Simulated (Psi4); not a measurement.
# revPBE/aug-cc-pVDZ run of SOF2 (thionyl fluoride)

What is the vertical singlet–triplet gap of SOF2 (thionyl fluoride) at revPBE/aug-cc-pVDZ? 

The calculation is run with Psi4 1.11.

2 further runs of the same task are left out: 2 set aside as unsound or not needed.

**Experimental background.**

Rotational spectroscopy of the gas gives, in the A-reduction, $A = 8614.8$ MHz, $B = 8356.95$ MHz and $C = 4952.94$ MHz, as compiled in a reference work [4]. These constants include vibrational averaging, which usually leaves them a few tenths of a percent below those of the static equilibrium structure. That difference far exceeds the last digits quoted, so a calculation without vibrational corrections should not be judged by them.

The molecule is pyramidal, with sulfur at the apex. Compiled bond lengths are $141.2$ pm for S–O [1] and $1.585 \pm 0.005$ Å for S–F [2]. The F–S–O angle is $106.8^\circ$ [1] and the F–S–F angle $92.8 \pm 1^\circ$ [2]. A rigid molecule built from these four values, with the most abundant isotopes, reproduces the three rotational constants to roughly $0.1\,\%$. This shows that the figures are mutually consistent, but not that they are independent.

The total dipole moment is $1.63$ D, also a compiled value [3]. By symmetry it lies in the mirror plane that contains the S–O bond.

The F 1s binding energy depends most on an outside calibration. Gas-phase photoelectron spectroscopy with Mg K$\alpha$ radiation puts it at $693.6$ eV, on a scale where F 1s of CHF$_3$ lies at $694.4$ eV [5]. Any revision of that reference moves the value equally. A Hartree–Fock orbital energy omits the relaxation around the core hole and so overestimates the binding energy.

Sources

[1] a printed reference work, on bond angles and electron pair repulsion in molecules
[2] a printed reference work, on bond lengths and angles of inorganic molecules
[3] a printed reference work, on dielectric and dipole properties of inorganic substances
[4] a printed reference work, on rotational and centrifugal distortion constants of asymmetric rotors
[5] a printed reference work, on fluorine core-level binding energies from photoelectron spectroscopy

The runs below aren't set against these values.

## Step 1: The system as given

SOF2 has 4 atoms, charge 0, and is taken as a singlet. As SMILES, `O=S(F)F`. The shape is that of a PBE0-D4/def2-TZVP optimisation.

Bond lengths: O1–S2 1.419 Å, S2–F3 1.588 Å, S2–F4 1.588 Å. Angles: O1–S2–F3 106.5°, O1–S2–F4 106.4°, F3–S2–F4 93.0°.

## Step 2: A single-point energy at revPBE/aug-cc-pVDZ

The input, job.dat:

```
memory 1600 mb

molecule {
  0 1
  O
  S 1 1.418942
  F 2 1.587883 1 106.45498
  F 2 1.587906 1 106.44924 3 -98.30188
  symmetry c1
  no_reorient
  no_com
}

set {
  basis aug-cc-pVDZ
  puream true
  e_convergence 1e-09
  d_convergence 1e-08
  scf_type pk
  dft_radial_points 99
  dft_spherical_points 590
}

e_tot, wfn = energy('revpbe', return_wfn=True)
oeprop(wfn, 'DIPOLE', 'QUADRUPOLE', 'WIBERG_LOWDIN_INDICES')
```

Command:

```bash
$ psi4 -i job.dat -o job.out -n 1
```

job.out (excerpt; [...] marks lines left out):

```text
[...]
  Running in c1 symmetry.
[...]
  Nuclear repulsion =  193.929513181049799
[...]
  Multiplicity = 1
[...]
  Nalpha       = 21
  Nbeta        = 21
[...]
    Number of basis functions: 96
[...]
   @RKS iter   1:  -672.68066952163758    3.86077e-01   8.77625e-03 DIIS/ADIIS
[...]
   @RKS iter  13:  -672.94345594868730   -2.38742e-12   1.71933e-09 DIIS
[...]
    Orbital Energies [Eh]
    ---------------------
    Doubly Occupied:
       1A    -88.325326     2A    -24.350931     3A    -24.350918
       4A    -18.834593     5A     -7.901437     6A     -5.919309
       7A     -5.918621     8A     -5.908909     9A     -1.209431
      10A     -1.149879    11A     -1.030166    12A     -0.669606
      13A     -0.547658    14A     -0.507991    15A     -0.479949
      16A     -0.432201    17A     -0.419212    18A     -0.396883
      19A     -0.364402    20A     -0.341953    21A     -0.298005
[...]
  @RKS Final Energy:  -672.94345594868730
   => Energetics <=
    Nuclear Repulsion Energy =            193.9295131810497992
    One-Electron Energy =               -1315.6444144114918799
    Two-Electron Energy =                 503.8290702305397417
    DFT Exchange-Correlation Energy =     -55.0576249487849338
    Empirical Dispersion Energy =           0.0000000000000000
    VV10 Nonlocal Energy =                  0.0000000000000000
    Total Energy =                       -672.9434559486873013
[...]
 Multipole Moments:
 ------------------------------------------------------------------------------------
     Multipole            Electronic (a.u.)      Nuclear  (a.u.)        Total (a.u.)
 ------------------------------------------------------------------------------------
 L = 1.  Multiply by 2.5417464519 to convert [e a0] to [Debye]
 Dipole X            :         -0.5196720            0.8036247            0.2839527
 Dipole Y            :         -0.4493962            0.6948361            0.2454399
 Dipole Z            :          1.4430696           -0.9763481            0.4667215
 Magnitude           :                                                    0.5989147
 L = 2.  Multiply by 1.3450342976 to convert [e a0^2] to [Debye ang]
 Quadrupole XX       :        -77.8268822           57.3617615          -20.4651207
 Quadrupole XY       :         24.4716141          -24.1594118            0.3122023
[...]
```

It took 17 s on 1 thread of Intel Xeon Platinum 8375C at 2.90GHz (Ice Lake), shared host; peak memory 0.76 GiB.

## Step 3: The triplet, same level

The input, f2os.py:

```python
import psi4

psi4.set_memory('1600 MB')
psi4.set_num_threads(1)
psi4.set_output_file('output.dat', False)

molecule = psi4.geometry("""
0 3
O      1.76198064     0.12585576    -1.92336325
S     -0.28591556    -0.80540127    -0.46430571
F     -2.12480805     1.51971775     0.00075589
F      0.64874298    -0.84017224     2.38691307
units bohr
symmetry c1
""")

options = {'basis': 'aug-cc-pVDZ', 'reference': 'uks', 'puream': True, 'e_convergence': 1e-09, 'd_convergence': 1e-08, 'scf_type': 'pk', 'dft_radial_points': 99, 'dft_spherical_points': 590, 'maxiter': 200}
psi4.set_options(options)

E, wfn = psi4.energy('REVPBE', return_wfn=True)
psi4.oeprop(wfn, 'MULLIKEN_CHARGES', 'MAYER_INDICES', 'WIBERG_LOWDIN_INDICES')
print('E =', round(E, 9))
```

Command:

```bash
$ python f2os.py
```

output.dat (excerpt; [...] marks lines left out):

```text
[...]
  Running in c1 symmetry.
[...]
  Nuclear repulsion =  193.929517276310037
[...]
  Multiplicity = 3
[...]
  Nalpha       = 22
  Nbeta        = 20
[...]
    Number of basis functions: 96
[...]
   @UKS iter   1:  -672.51063982475807    5.56106e-01   8.10994e-03 ADIIS/DIIS
[...]
   @UKS iter  15:  -672.74508670417094   -5.68434e-13   5.67485e-09 DIIS
[...]
   @S^2 Observed:                2.003592891E+00
[...]
  @UKS Final Energy:  -672.74508670417094
   => Energetics <=
    Nuclear Repulsion Energy =            193.9295172763100368
    One-Electron Energy =               -1315.2292895170353404
    Two-Electron Energy =                 503.6153436791165632
    DFT Exchange-Correlation Energy =     -55.0606581425621115
    Empirical Dispersion Energy =           0.0000000000000000
    VV10 Nonlocal Energy =                  0.0000000000000000
    Total Energy =                       -672.7450867041709444
[...]
 Multipole Moments:
 ------------------------------------------------------------------------------------
     Multipole            Electronic (a.u.)      Nuclear  (a.u.)        Total (a.u.)
 ------------------------------------------------------------------------------------
 L = 1.  Multiply by 2.5417464519 to convert [e a0] to [Debye]
 Dipole X            :         -0.8848579            0.6345250           -0.2503329
 Dipole Y            :          0.2541141           -0.4738255           -0.2197114
 Dipole Z            :          1.2797345           -1.2061231            0.0736114
 Magnitude           :                                                    0.3411133
[...]
  Mulliken Charges: (a.u.)
   Center  Symbol    Alpha    Beta     Spin     Total
       1     O     4.45728  3.98150  0.47578 -0.43878
       2     S     8.07291  6.77564  1.29727  1.15146
       3     F     4.73490  4.62144  0.11346 -0.35633
       4     F     4.73492  4.62142  0.11349 -0.35634
   Total alpha = 22.00000, Total beta = 20.00000, Total charge = -0.00000
  Mayer Bond Indices:
  Total Bond Index:
  Irrep: 1 Size: 4 x 4
[...]
```

Standard output:

```text
E = -672.745086704
```

Wall time 26 s (1 thread of Intel Xeon Platinum 8375C at 2.90GHz (Ice Lake), shared host); peak memory 0.76 GiB.

## Step 4: Outcome

Level: revPBE/aug-cc-pVDZ.

| quantity | value |
| --- | --- |
| singlet: total energy | -672.94346 Eh |
| singlet: dipole moment | 1.52 D |
| singlet: HOMO energy | -8.11 eV |
| singlet: LUMO energy | -2.23 eV |
| singlet: HOMO–LUMO gap | 5.88 eV |
| triplet: total energy | -672.74509 Eh |
| triplet: dipole moment | 0.87 D |
| triplet: HOMO energy (highest over α and β) | -2.87 eV |
| triplet: ⟨S²⟩ | 2.004 |
| vertical energy of the triplet above the singlet | 5.398 eV |

In words: At this shape the triplet lies 5.40 eV (124 kcal/mol) above the singlet. Mulliken charges (triplet) run from -0.44 on O1 to +1.15 on S2; in a basis this large or diffuse they mean little.
